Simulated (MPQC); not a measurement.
# NaBr (SMILES [Na][Br]) at 6 levels

Wanted: a comparison of 6 runs (HF/STO-3G, HF/3-21G, HF/def2-SVP, BLYP/def2-SVP, PBE/def2-SVP, B3LYP/6-31G*) of NaBr. 

The results are computed with MPQC 2.3.1.

1 further run of the same task is left out (it didn't finish).

**What is known from experiment.**

The values below are compiled figures from reference works for the free diatomic molecule, not for the rock-salt crystal. They serve as a general guide rather than as fine tests of a calculation.

The equilibrium bond length is $250.2\ \mathrm{pm}$ for $\mathrm{Na^{79}Br}$ [3]; a rounded value of $2.50\ \text{Å}$ is also given [2].

The electric dipole moment is listed as $9.09\ \mathrm{D}$ [2], as $9.12\ \mathrm{D}$ [4] and, for $\mathrm{Na^{79}Br}$, as $30.44 \times 10^{-30}\ \mathrm{C\,m}$ [3]. All three correspond to about $9.1\ \mathrm{D}$.

For the stretching vibration, the harmonic frequency is given as $302\ \mathrm{cm^{-1}}$ [6]. The value of $298.5\ \mathrm{cm^{-1}}$ for $\mathrm{Na^{79}Br}$ [3] is listed as a fundamental but is most likely a harmonic frequency too. Anharmonicity places the true fundamental roughly 2 to 3 $\mathrm{cm^{-1}}$ below the harmonic frequency, so both values are best compared with a calculated harmonic frequency.

The dissociation energy $D_e$ of $\mathrm{Na^{79}Br}$ to neutral atoms is $360\ \mathrm{kJ\,mol^{-1}}$ [3]. An experimental bond energy of $88.5\ \mathrm{kcal\,mol^{-1}}$ [5] is higher by about $10\ \mathrm{kJ\,mol^{-1}}$. Two corrections matter in a comparison with theory. Zero-point motion makes the energy measured from the lowest vibrational level about $2\ \mathrm{kJ\,mol^{-1}}$ smaller than $D_e$. Spin-orbit splitting in the free bromine atom lowers the dissociation limit, so that a calculation without it overestimates the dissociation energy by about $15\ \mathrm{kJ\,mol^{-1}}$.

The electron affinity of the molecule is $0.788 \pm 0.01\ \mathrm{eV}$ [1]. The nuclear quadrupole coupling constant of $^{79}\mathrm{Br}$ has a magnitude of about $58\ \mathrm{MHz}$ [7], a rounded older value.

Sources

[1] a printed reference work, on electron affinities of molecules and radicals
[2] a printed reference work, on thermodynamic properties and molecular dipole moments tables
[3] a printed reference work, on ionic bonding in gas-phase alkali halide molecules
[4] a printed reference work, on molecular shape, bond polarity and dipole moments
[5] a printed reference work, on polar covalence and bond energies of gaseous halides
[6] a printed reference work, on vibrational frequencies versus valence and coordination number
[7] a printed reference work, on nuclear quadrupole coupling in diatomic halides

This is context; the session makes no direct comparison.

## Step 1: The structure to begin with

The species is NaBr (2 atoms), meant as a singlet with charge 0. As SMILES, `[Na][Br]`. Geometry: a GFN2-xTB relaxation, a rough one for these elements and not checked as a minimum.

Bond lengths: Na1–Br2 2.494 Å.

## Step 2: Energy and forces at HF/STO-3G (run 1)

The input, input.in:

```
% BrNa
molecule<Molecule>: (
  symmetry = c1
  unit = angstrom
  { atoms geometry } = {
    Na [ 1.061720    -0.377460     0.534650 ]
    Br [ -1.061720     0.377460    -0.534650 ]
  }
)
basis<GaussianBasisSet>: (
  name = "STO-3G"
  molecule = $:molecule
  basisdir = "."
  puream = yes
)
mpqc: (
  checkpoint = no
  savestate = no
  restart = no
  do_energy = yes
  do_gradient = yes
  optimize = no
  mole<CLHF>: (
    molecule = $:molecule
    basis = $:basis
    total_charge = 0
    memory = 1000000000
    print_evals = yes
    maxiter = 120
    value_accuracy = 1e-08
    guess_wavefunction<ExtendedHuckelWfn>: (
      molecule = $:molecule
      total_charge = 0
      multiplicity = 1
      basis<GaussianBasisSet>: (
        name = "STO-3G"
        molecule = $:molecule
      )
    )
  )
)
```

The basis set STO-3G is read from a file made from the Basis Set Exchange's data (not shown).

Run with:

```console
$ mpqc -o input.out input.in
```

The log of the run:

```text
MPQC: Massively Parallel Quantum Chemistry
[...]
  CLSCF::init: total charge = 0
[...]
  nbasis = 27
[...]
  iter     1 energy = -2537.0520941132 delta = 5.17651e-01
[...]
  LUMO is    24   A =   0.384247
  total scf energy = -2704.5806249537
[...]
Value of the MolecularEnergy: -2704.5806249537
  Gradient of the MolecularEnergy:
      1    0.0313295901
      2   -0.0111382164
      3    0.0157766316
      4   -0.0313295901
      5    0.0111382164
      6   -0.0157766316
  Function Parameters:
    value_accuracy    = 7.913516e-09 (1.000000e-08) (computed)
    gradient_accuracy = 7.913516e-07 (1.000000e-06) (computed)
    hessian_accuracy  = 0.000000e+00 (1.000000e-04)
[...]
      symmetry = c1
[...]
```

Wall time 0.22 s (1 thread of Arm Neoverse V2, shared host).

## Step 3: Energy and forces at HF/3-21G (run 2)

The input, job.in:

```
% BrNa
molecule<Molecule>: (
    symmetry = c1
    unit = angstrom
    { atoms geometry } = {
        Na [ 1.061720      -0.377460       0.534650 ]
        Br [ -1.061720       0.377460      -0.534650 ]
    }
)
basis<GaussianBasisSet>: (
    name = "3-21G"
    molecule = $:molecule
    basisdir = "."
    puream = yes
)
mpqc: (
    checkpoint = no
    savestate = no
    restart = no
    do_energy = yes
    do_gradient = yes
    optimize = no
    mole<CLHF>: (
        molecule = $:molecule
        basis = $:basis
        total_charge = 0
        memory = 1000000000
        print_evals = yes
        maxiter = 120
        value_accuracy = 1e-08
        guess_wavefunction<CLHF>: (
            molecule = $:molecule
            total_charge = 0
            memory = 1000000000
            value_accuracy = 1e-3
            basis<GaussianBasisSet>: (
                name = "STO-3G"
                molecule = $:molecule
            )
        )
    )
)
```

The basis set 3-21G is read from a file made from the Basis Set Exchange's data (not shown).

Run with:

```console
$ mpqc job.in > job.out
```

The log of the run:

```text
MPQC: Massively Parallel Quantum Chemistry
[...]
      CLSCF::init: total charge = 0
[...]
      nbasis = 27
[...]
      iter     1 energy = -2703.2691040182 delta = 5.38345e-01
[...]
  LUMO is    24   A =  -0.017090
  total scf energy = -2720.9839544820
[...]
Value of the MolecularEnergy: -2720.9839544820
  Gradient of the MolecularEnergy:
      1   -0.0078814290
      2    0.0028019856
      3   -0.0039688487
      4    0.0078814290
      5   -0.0028019856
      6    0.0039688487
  Function Parameters:
    value_accuracy    = 6.280386e-09 (1.000000e-08) (computed)
    gradient_accuracy = 6.280386e-07 (1.000000e-06) (computed)
    hessian_accuracy  = 0.000000e+00 (1.000000e-04)
[...]
      symmetry = c1
[...]
```

It took 0.36 s on 1 thread of Arm Neoverse V2, shared host.

Runs 3 to 5 aren't shown in full; the table further down has their settings and results.

## Step 4: Energy and forces at B3LYP/6-31G(d) (spherical functions) (run 6)

The input, input.in:

```
molecule<Molecule>: (
  symmetry = c1
  unit = angstrom
  { atoms geometry } = {
    Na [ 1.061720      -0.377460       0.534650 ]
    Br [ -1.061720       0.377460      -0.534650 ]
  }
)
basis<GaussianBasisSet>: (
  name = "6-31G*"
  molecule = $:molecule
  basisdir = "."
  puream = yes
)
mpqc: (
  checkpoint = no
  savestate = no
  restart = no
  do_energy = yes
  do_gradient = yes
  optimize = no
  mole<CLKS>: (
    molecule = $:molecule
    basis = $:basis
    total_charge = 0
    memory = 1000000000
    print_evals = yes
    maxiter = 120
    value_accuracy = 1e-08
    functional<StdDenFunctional>: ( name = "B3LYP" )
    integrator<RadialAngularIntegrator>: ( grid = xfine )
    guess_wavefunction<CLHF>: (
      molecule = $:molecule
      total_charge = 0
      memory = 1000000000
      value_accuracy = 1e-3
      basis<GaussianBasisSet>: (
        name = "3-21G"
        molecule = $:molecule
      )
    )
  )
)
```

The basis set 6-31G* is read from a file made from the Basis Set Exchange's data (not shown).

Run with:

```console
$ mpqc input.in > input.out
```

The log of the run:

```text
MPQC: Massively Parallel Quantum Chemistry
[...]
      CLSCF::init: total charge = 0
[...]
      nbasis = 36
[...]
      iter     1 energy = -2718.8880075922 delta = 5.45313e-01
[...]
  WARNING: BeckeIntegrationWeight usually uses the atomic maximum
           probability radius, however this is not available for
[...]
  Integrated electron density error = -0.001753609549
  iter     1 energy = -2735.4123624179 delta = 3.01059e-01
[...]
  Integrated electron density error = 0.000003749487
  iter    10 energy = -2736.2440855400 delta = 2.26903e-06
  Integrated electron density error = 0.000003749470
  iter    11 energy = -2736.2440855400 delta = 2.53964e-07
  Integrated electron density error = 0.000003749519
  iter    12 energy = -2736.2440855400 delta = 7.48248e-08
[...]
  LUMO is    24   A =  -0.076966
  total scf energy = -2736.2440855400
[...]
  Integrated electron density error = 0.000003729750
  Total Gradient:
[...]
Value of the MolecularEnergy: -2736.2440855400
  Gradient of the MolecularEnergy:
      1   -0.0024025962
      2    0.0006223183
      3   -0.0012032758
      4    0.0024025962
      5   -0.0006223183
      6    0.0012032758
  Closed Shell Kohn-Sham (CLKS) Parameters:
    Function Parameters:
      value_accuracy    = 8.050510e-09 (1.000000e-08) (computed)
      gradient_accuracy = 8.050510e-07 (1.000000e-06) (computed)
      hessian_accuracy  = 0.000000e+00 (1.000000e-04)
[...]
        symmetry = c1
[...]
```

Wall time 10 s (1 thread of Arm Neoverse V2, shared host); peak memory 0.11 GiB.

## Step 5: All runs side by side

```tsv
run	level	starting guess	integration grid	energy (Eh)	HOMO energy (eV)	LUMO energy (eV)	HOMO–LUMO gap (eV)	wall time
1	HF/STO-3G	huckel STO-3G	–	-2704.580625	-3.97	10.46	14.43	0.22 s
2	HF/3-21G	STO-3G	–	-2720.983954	-8.54	-0.47	8.07	0.36 s
3	HF/def2-SVP	huckel STO-3G	–	-2733.977814	-8.76	-0.31	8.45	1.2 s
4	BLYP/def2-SVP	huckel STO-3G	xfine	-2736.171058	-4.67	-2.27	2.40	8.1 s
5	PBE/def2-SVP	3-21G	xfine	-2735.642213	-4.83	-2.21	2.62	13 s
6	B3LYP/6-31G* (spherical functions)	3-21G	xfine	-2736.244086	-5.94	-2.09	3.85	10 s
```

## Step 6: Summary of results

| quantity | value |
| --- | --- |
| run 6: total energy | -2736.24409 Eh |
| run 6: HOMO energy | -5.94 eV |
| run 6: LUMO energy | -2.09 eV |
| run 6: HOMO–LUMO gap | 3.85 eV |
| run 6: largest force on an atom | 0.142 eV/Å |

The HOMO–LUMO gap runs from 2.40 eV (BLYP/def2-SVP) to 14.43 eV (HF/STO-3G). The two ends differ in method and basis. Totals of different functionals can't be ranked against each other. In run 1 the basis is minimal, so the values are rough. All runs together took 33 s, the longest 13 s.
